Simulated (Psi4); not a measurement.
**AgH (SMILES [AgH]): TPSS/def2-TZVPP (core potential)**

What is the energy change on altering one bond length of AgH at TPSS/def2-TZVPP (core potential)? 

The calculation is run with Psi4 1.11.

1 further run of the same task is left out (set aside as unsound or not needed).

**What is known from experiment.**

Molecular spectroscopy gives the constants of the ¹Σ⁺ ground state. A compiled set has an equilibrium bond length rₑ of 1.618 Å, a rotational constant Bₑ of 6.449 cm⁻¹ and a harmonic frequency ωₑ of 1760 cm⁻¹ [3]. The bond length and the rotational constant agree with each other for the ordinary hydrogen isotope and amount to a single test of the geometry. The frequency is the harmonic one, to be set beside a calculated harmonic value and not beside an anharmonic fundamental.

Ultraviolet spectroscopy is the basis of another compiled equilibrium distance, 1.617 Å [4]. A third reference work gives the bond length as 1.61 Å [1].

Spectroscopy also characterises the excited A ¹Σ⁺ state, for which the compiled constants are rₑ = 1.64 Å and ωₑ = 1663 cm⁻¹ [3]. Excitation thus lengthens the bond by about 0.02 Å and lowers the harmonic frequency by 97 cm⁻¹.

For the energy of the bond, the compiled dissociation energies are 53 ± 2 kcal/mol [1] and, from the ground state, 53.2 ± 1.5 kcal/mol [2]. They probably refer to dissociation from the lowest vibrational level. In that case the calculated depth of the potential well must be reduced by the zero-point energy, about 2.5 kcal/mol, before it is compared with them; this correction is larger than either stated uncertainty.

Sources

[1] a printed reference work, on relativistic effects in heavy metal hydrides and dimers
[2] a printed reference work, on bonding in diatomic transition metal molecules
[3] a printed reference work, on spectroscopic constants of diatomic molecules
[4] a printed reference work, on gas-phase structures of small inorganic molecules

The runs below aren't set against these values.

**1. The molecule**

AgH: 2 atoms, total charge 0, spin state singlet. As SMILES, `[AgH]`. The bond length is the measured one.

Bond lengths: Ag1–H2 1.618 Å.

**2. Energy and forces at TPSS/def2-TZVPP (core potential)**

input.dat

```
memory 1.6 GB

molecule geom {
  0 1
  Ag     0.00000000     0.00000000     0.00000000
  H      0.00000000     0.00000000     3.05776584
  units bohr
  symmetry c1
  no_reorient
  no_com
}

set basis def2-TZVPP
set puream true
set e_convergence 1e-09
set d_convergence 1e-08
set scf_type pk
set dft_radial_points 99
set dft_spherical_points 590

e, wfn = gradient("tpss", return_wfn=True)
oeprop(wfn, "DIPOLE", "LOWDIN_CHARGES", "MULLIKEN_CHARGES", title="TPSS")
```

Started as:

```
$ psi4 input.dat output.dat -n 1
```

output.dat, shortened:

```text
[...]
    !!!  WARNING: ECP capability is in beta. Please check occupations closely.  !!!
[...]
  Running in c1 symmetry.
[...]
  Nuclear repulsion =    6.213687049365428
[...]
  Multiplicity = 1
[...]
  Nalpha       = 10
  Nbeta        = 10
[...]
    Number of basis functions: 70
[...]
   @RKS iter   1:  -147.44309801488674   -2.20868e-01   4.63535e-03 DIIS/ADIIS
[...]
   @RKS iter  11:  -147.50588084463575   -1.87583e-12   5.01357e-10 DIIS
[...]
    Orbital Energies [Eh]
    ---------------------
    Doubly Occupied:
       1A     -3.604969     2A     -2.232948     3A     -2.223573
       4A     -2.223573     5A     -0.341442     6A     -0.286224
       7A     -0.286224     8A     -0.277298     9A     -0.277298
      10A     -0.214004
[...]
  @RKS Final Energy:  -147.50588084463575
   => Energetics <=
    Nuclear Repulsion Energy =              6.2136870493654284
    One-Electron Energy =                -273.6985739109417182
    Two-Electron Energy =                 134.3663172688753775
    DFT Exchange-Correlation Energy =     -14.3873112519348449
    Empirical Dispersion Energy =           0.0000000000000000
    VV10 Nonlocal Energy =                  0.0000000000000000
    Total Energy =                       -147.5058808446357546
[...]
  -Total Gradient:
     Atom            X                  Y                   Z
    ------   -----------------  -----------------  -----------------
       1       -0.000000000019     0.000000000018    -0.001217405222
       2        0.000000000019    -0.000000000018     0.001213422985
[...]
 Multipole Moments:
 ------------------------------------------------------------------------------------
     Multipole            Electronic (a.u.)      Nuclear  (a.u.)        Total (a.u.)
 ------------------------------------------------------------------------------------
 L = 1.  Multiply by 2.5417464519 to convert [e a0] to [Debye]
 Dipole X            :          0.0000000            0.0000000            0.0000000
 Dipole Y            :         -0.0000000            0.0000000           -0.0000000
 Dipole Z            :         -4.0955671            3.0577658           -1.0378013
 Magnitude           :                                                    1.0378013
[...]
  Mulliken Charges: (a.u.)
   Center  Symbol    Alpha    Beta     Spin     Total
       1    AG     9.42965  9.42965  0.00000  0.14070
       2     H     0.57035  0.57035  0.00000 -0.14070
   Total alpha = 10.00000, Total beta = 10.00000, Total charge =  0.00000
  Lowdin Charges: (a.u.)
   Center  Symbol    Alpha    Beta     Spin     Total
       1    AG     9.39973  9.39973  0.00000  0.20054
       2     H     0.60027  0.60027  0.00000 -0.20054
  Total alpha = 10.00000, Total beta = 10.00000, Total charge =  0.00000
[...]
```

Run time: 11 s. Hardware: 1 thread of AMD EPYC 9R45 (Zen 5), shared host; peak memory 0.79 GiB.

**3. The distorted shape, same level**

agh.json

```json
{
 "schema_name": "qcschema_input",
 "schema_version": 1,
 "molecule": {
  "schema_name": "qcschema_molecule",
  "schema_version": 2,
  "symbols": ["Ag", "H"],
  "geometry": [0.0, 0.0, -0.45863653, 0.0, 0.0, 3.05776584],
  "molecular_charge": 0,
  "molecular_multiplicity": 1,
  "fix_symmetry": "c1"
 },
 "driver": "gradient",
 "model": {
  "method": "tpss",
  "basis": "def2-TZVPP"
 },
 "keywords": {
  "puream": true,
  "e_convergence": 1e-09,
  "d_convergence": 1e-08,
  "scf_type": "pk",
  "dft_radial_points": 99,
  "dft_spherical_points": 590,
  "scf_properties": ["MAYER_INDICES", "DIPOLE", "QUADRUPOLE"]
 }
}
```

Started as:

```
$ psi4 --qcschema agh.json -n 1 --memory 1600MB
```

stdout, shortened:

```text
[...]
  Running in c1 symmetry.
[...]
  Nuclear repulsion =    5.403249685558597
[...]
  Multiplicity = 1
[...]
  Nalpha       = 10
  Nbeta        = 10
[...]
    Number of basis functions: 70
[...]
   @RKS iter   1:  -147.43946617489070   -2.58937e-01   3.89317e-03 ADIIS/DIIS
[...]
   @RKS iter  11:  -147.49645469980618   -2.44427e-12   3.25432e-09 DIIS
[...]
    Orbital Energies [Eh]
    ---------------------
    Doubly Occupied:
       1A     -3.599096     2A     -2.223938     3A     -2.219676
       4A     -2.219676     5A     -0.310252     6A     -0.279961
       7A     -0.279961     8A     -0.275736     9A     -0.275736
      10A     -0.215619
[...]
  @RKS Final Energy:  -147.49645469980618
   => Energetics <=
    Nuclear Repulsion Energy =              5.4032496855585972
    One-Electron Energy =                -272.2053254677814493
    Two-Electron Energy =                 133.6751409779002984
    DFT Exchange-Correlation Energy =     -14.3695198954836272
    Empirical Dispersion Energy =           0.0000000000000000
    VV10 Nonlocal Energy =                  0.0000000000000000
    Total Energy =                       -147.4964546998061792
[...]
 Multipole Moments:
 ------------------------------------------------------------------------------------
     Multipole            Electronic (a.u.)      Nuclear  (a.u.)        Total (a.u.)
 ------------------------------------------------------------------------------------
 L = 1.  Multiply by 2.5417464519 to convert [e a0] to [Debye]
 Dipole X            :         -0.0000000            0.0000000           -0.0000000
 Dipole Y            :         -0.0000000            0.0000000           -0.0000000
 Dipole Z            :         -3.9998672            2.8595916           -1.1402756
 Magnitude           :                                                    1.1402756
 L = 2.  Multiply by 1.3450342976 to convert [e a0^2] to [Debye ang]
 Quadrupole XX       :        -15.5970095            0.0000000          -15.5970095
 Quadrupole XY       :          0.0000000            0.0000000            0.0000000
[...]
  -Total Gradient:
     Atom            X                  Y                   Z
    ------   -----------------  -----------------  -----------------
       1       -0.000000000001     0.000000000001    -0.033611628737
       2        0.000000000001    -0.000000000001     0.033608402101
[...]
```

The result, in JSON:

```text
{
 "driver": "gradient",
 "model": {
  "method": "tpss",
  "basis": "def2-TZVPP"
 },
 "success": true,
 "return_result": [-5.467655826469733e-13, 1.289045338729376e-12, -0.03361162873671528, 5.665899008756776e-13, -1.2510668005213734e-12, 0.03360840210125483],
 "properties": {
  "calcinfo_nbasis": 70,
  "calcinfo_nmo": 70,
  "calcinfo_nalpha": 10,
  "calcinfo_nbeta": 10,
  "calcinfo_natom": 2,
  "nuclear_repulsion_energy": 5.403249685558597,
  "return_energy": -147.49645469980618,
  "return_gradient": [-5.467655826469733e-13, 1.289045338729376e-12, -0.03361162873671528, 5.665899008756776e-13, -1.2510668005213734e-12, 0.03360840210125483],
  "scf_one_electron_energy": -272.20532546778145,
  "scf_two_electron_energy": 133.6751409779003,
  "scf_xc_energy": -14.369519895483627,
  "scf_dipole_moment": [-2.0317391343093982e-08, -7.3473973926221185e-09, -1.1402756331440278],
  "scf_total_energy": -147.49645469980618,
  "scf_total_gradient": [-5.467655826469733e-13, 1.289045338729376e-12, -0.03361162873671528, 5.665899008756776e-13, -1.2510668005213734e-12, 0.03360840210125483],
  "scf_iterations": 11
 }
}
```

It took 10 s on 1 thread of AMD EPYC 9R45 (Zen 5), shared host; peak memory 0.79 GiB.

**4. Results**

At TPSS/def2-TZVPP (core potential):

```
                                                          quantity          value
                                         first shape: total energy  -147.50588 Eh
                                        first shape: dipole moment         2.64 D
                                          first shape: HOMO energy       -5.82 eV
                                          first shape: LUMO energy       -2.70 eV
                                        first shape: HOMO–LUMO gap        3.12 eV
                             first shape: largest force on an atom     0.063 eV/Å
                                     distorted shape: total energy  -147.49645 Eh
                                    distorted shape: dipole moment         2.90 D
                                      distorted shape: HOMO energy       -5.87 eV
                                      distorted shape: LUMO energy       -2.99 eV
                                    distorted shape: HOMO–LUMO gap        2.88 eV
                         distorted shape: largest force on an atom     1.728 eV/Å
energy change with the Ag1–H2 bond stretched from 1.618 to 1.861 Å       0.256 eV
```

**Reading.** With the Ag1–H2 bond stretched from 1.618 to 1.861 Å the energy rises by 0.26 eV (5.9 kcal/mol). The first shape isn't relaxed at this level, so the change isn't measured from a minimum.
